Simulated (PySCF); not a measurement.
# S2O (SMILES O=S=S): levels of theory compared

Wanted: a comparison of 6 runs (B3LYP/6-31G*, CAM-B3LYP/def2-TZVP, PBE0/def2-TZVP, TPSS/def2-TZVP, r2SCAN/def2-TZVP, SCS-MP2/def2-TZVP) of S2O. 

Program for the calculation: PySCF 2.14.0.

3 further runs of the same task are left out: 3 set aside as unsound or not needed.

**Experimental background.**

The species is the bent gas-phase molecule with the atom order S–S–O; all the values are compiled ones from reference works. Its geometry comes from infrared and microwave spectroscopy and is given under several definitions of structure, which treat zero-point vibration differently and so need not coincide. The S–O distance is 1.45621 ± 0.00013 Å as the equilibrium value r_e, 1.4554 ± 0.0003 Å in the mass-dependent structure r_m^ρ, 1.4586 ± 0.0019 Å in the substitution structure r_s and 1.457 ± 0.015 Å in the effective structure r_0 [4]. These span about 0.003 Å, and the gap of 0.0008 Å between r_e and r_m^ρ exceeds their combined uncertainties. For comparison with a computed energy minimum, r_e is the appropriate S–O distance, since the other three are not defined at the minimum. The S–S distance is 1.8840 ± 0.0002 Å (r_m^ρ), 1.8852 ± 0.0022 Å (r_s) and 1.887 ± 0.012 Å (r_0) [4], three values that agree within their uncertainties. Of these, r_m^ρ is designed to approximate the equilibrium distance most closely, but the S–O results show that it can depart from r_e by more than its quoted error. The S–S–O angle depends little on the definition: it is 117.876 ± 0.004° at equilibrium, 117.89 ± 0.01° for r_m^ρ, 117.91 ± 0.17° for r_s and 118.01 ± 0.43° for r_0 [4], while another compilation gives an r_0 angle of 118° [3].

The rotational constants from rotational spectroscopy, in the A-reduction, are A = 41915.44 MHz, B = 5059.1 MHz and C = 4507.16 MHz [6]. A second compilation lists A₀ = 1.398 cm⁻¹, B₀ = 0.169 cm⁻¹ and C₀ = 0.150 cm⁻¹ for the ground vibrational level [3], and the two sets agree after conversion of units, to the digits given. With B and C close together and A much larger, the molecule is a near-prolate asymmetric top. The total electric dipole moment is 1.47 D [5]. The first ionisation energy of the SSO isomer is 10.584 ± 0.005 eV [2]. The enthalpy of formation of the ideal gas from the elements at 0 K is −12.75 ± 0.25 kcal/mol [1]. This enthalpy includes the molecule's zero-point energy, roughly 3 kcal/mol, which has to be added to a static electronic energy, with the corresponding terms for the elements, before the two are compared.

Sources

[1] a printed reference work, on enthalpies of formation of small gas molecules
[2] a printed reference work, on ionisation energies of gas-phase atoms and small molecules
[3] a printed reference work, on rotational constants and geometry of small molecules
[4] a printed reference work, on Structures of small inorganic molecules from spectroscopy
[5] a printed reference work, on electric dipole moments of small molecules
[6] a printed reference work, on rotational and centrifugal distortion constants of asymmetric rotors

This is context; the session makes no direct comparison.

## 1. The structure to begin with

The species is S2O (3 atoms), meant as a singlet with charge 0. As SMILES, `O=S=S`. Geometry: relaxed at PBE0-D4/def2-TZVP.

Bond lengths: O1–S2 1.453 Å, S2–S3 1.880 Å. Angles: O1–S2–S3 117.8°.

## 2. A single-point energy at B3LYP/6-31G(d) (spherical functions) (run 1)

Contents of start.xyz:

```xyz
3
OS2
O      0.451630     1.204020     0.493170
S      0.529120    -0.205510     0.148940
S     -0.980740    -0.998510    -0.642110
```

Contents of calc.py:

```python
from pyscf import gto, dft

mol = gto.Mole()
mol.atom = 'start.xyz'
mol.basis = '6-31g*'
mol.max_memory = 1860
mol.verbose = 4
mol.charge = 0
mol.spin = 0
mol.build()

mf = dft.RKS(mol)
mf.xc = 'b3lyp'
mf.grids.level = 5
mf.conv_tol = 1e-10
mf.kernel()
if not mf.converged:
    mf = mf.newton().run(mf.mo_coeff, mf.mo_occ)

energy = mf.e_tot
print('Final energy', energy)
```

Run with:

```bash
OMP_NUM_THREADS=1 python calc.py
```

Standard output:

```text
PySCF version 2.14.0

[INPUT] num. atoms = 3
[INPUT] num. electrons = 40
[INPUT] charge = 0
[INPUT] spin (= nelec alpha-beta = 2S) = 0
[INPUT] symmetry False subgroup None
[INPUT] Mole.unit = angstrom
[INPUT] Symbol           X                Y                Z      unit          X                Y                Z       unit  Magmom
[INPUT]  1 O      0.451630000000   1.204020000000   0.493170000000 AA    0.853457009637   2.275268048499   0.931956232852 Bohr   0.0
[INPUT]  2 S      0.529120000000  -0.205510000000   0.148940000000 AA    0.999891887030  -0.388357615859   0.281455808993 Bohr   0.0
[INPUT]  3 S     -0.980740000000  -0.998510000000  -0.642110000000 AA   -1.853329999406  -1.886910432639  -1.213412041844 Bohr   0.0

[... 62 lines left out ...]
converged SCF energy = -871.545925642184
Final energy -871.5459256421841
```

Run time: 4.8 s. Hardware: 1 thread of Arm Neoverse V2, shared host; peak memory 0.28 GiB.

## 3. A single-point energy at CAM-B3LYP/def2-TZVP (run 2)

Contents of calc.py:

```python
from pyscf import gto, dft

system = gto.M(
    atom='O 0.451630 1.204020 0.493170; S 0.529120 -0.205510 0.148940; S -0.980740 -0.998510 -0.642110',
    basis='def2-tzvp',
    max_memory=1860,
    charge=0,
    verbose=3,
)

mf = dft.RKS(system, xc='cam-b3lyp')
mf.conv_tol = 1e-10
mf.grids.level = 5
mf.kernel()
if not mf.converged:
    mf = mf.newton().run(mf.mo_coeff, mf.mo_occ)

etot = mf.e_tot
print('Final energy', etot)
```

Run with:

```bash
OMP_NUM_THREADS=1 python calc.py
```

Standard output:

```text
converged SCF energy = -871.63761984601
Final energy -871.6376198460096
```

It took 20 s on 1 thread of Arm Neoverse V2, shared host; peak memory 0.53 GiB.

Runs 3 to 5 aren't shown in full; the table further down has their settings and results.

## 4. A single-point energy at SCS-MP2/def2-TZVP (run 6)

Contents of run.py:

```python
from pyscf import gto, scf, mp

mol = gto.M(
    atom=[
    ('O', (0.451630, 1.204020, 0.493170)),
    ('S', (0.529120, -0.205510, 0.148940)),
    ('S', (-0.980740, -0.998510, -0.642110)),
],
    basis='def2-tzvp',
    verbose=3,
    spin=0,
    max_memory=1860,
)

hf = scf.RHF(mol)
hf.conv_tol = 1e-10
hf.kernel()
if not hf.converged:
    hf = hf.newton().run(hf.mo_coeff, hf.mo_occ)

pt = mp.MP2(hf, frozen=11).run()
e_tot = hf.e_tot + 1.2 * pt.e_corr_os + pt.e_corr_ss / 3
print('E(%s) = %.9f' % ('SCS-MP2', e_tot))
```

Run with:

```bash
OMP_NUM_THREADS=1 python run.py
```

Standard output:

```text
converged SCF energy = -869.932163341943
E(RMP2) = -870.521594375702  E_corr = -0.589431033758866
E(SCS-RMP2) = -870.50438688656  E_corr = -0.57222354461742
E(SCS-MP2) = -870.504386887
```

Wall time 2.5 s (1 thread of Arm Neoverse V2, shared host); peak memory 0.27 GiB.

## 5. All runs side by side

```tsv
run	level	integration grid	frozen core orbitals	energy (Eh)	dipole moment (D) of the reference	HOMO energy (eV)	LUMO energy (eV)	wall time
1	B3LYP/6-31G* (spherical functions)	5	–	-871.545926	1.47	-7.75	-4.05	4.8 s
2	CAM-B3LYP/def2-TZVP	5	–	-871.637620	1.62	-9.45	-2.81	20 s
3	PBE0/def2-TZVP	5	–	-871.289528	1.49	-8.12	-3.92	12 s
4	TPSS/def2-TZVP	5	–	-871.708046	1.33	-6.95	-4.64	26 s
5	r2SCAN/def2-TZVP	5	–	-871.563005	1.38	-7.13	-4.70	24 s
6	SCS-MP2/def2-TZVP	–	11	-870.504387	1.88	-11.02	-0.61	2.5 s
```

## 6. What came out

```
                                           quantity          value
                                run 6: total energy  -870.50439 Eh
        run 6: dipole moment (Hartree–Fock density)         1.88 D
         run 6: HOMO energy (Hartree–Fock orbitals)      -11.02 eV
         run 6: LUMO energy (Hartree–Fock orbitals)       -0.61 eV
       run 6: HOMO–LUMO gap (Hartree–Fock orbitals)       10.42 eV
run 6: correlation energy (11 core orbitals frozen)     -572.2 mEh
```

Over runs 1, 2, 3, 4, 5 the dipole moment (its size) runs from 1.33 D (TPSS/def2-TZVP) to 1.62 D (CAM-B3LYP/def2-TZVP). Over runs 1, 2, 3, 4, 5 the HOMO–LUMO gap runs from 2.31 eV (TPSS/def2-TZVP) to 6.64 eV (CAM-B3LYP/def2-TZVP). Totals of different functionals can't be ranked against each other. All runs together took 89 s, the longest 26 s.
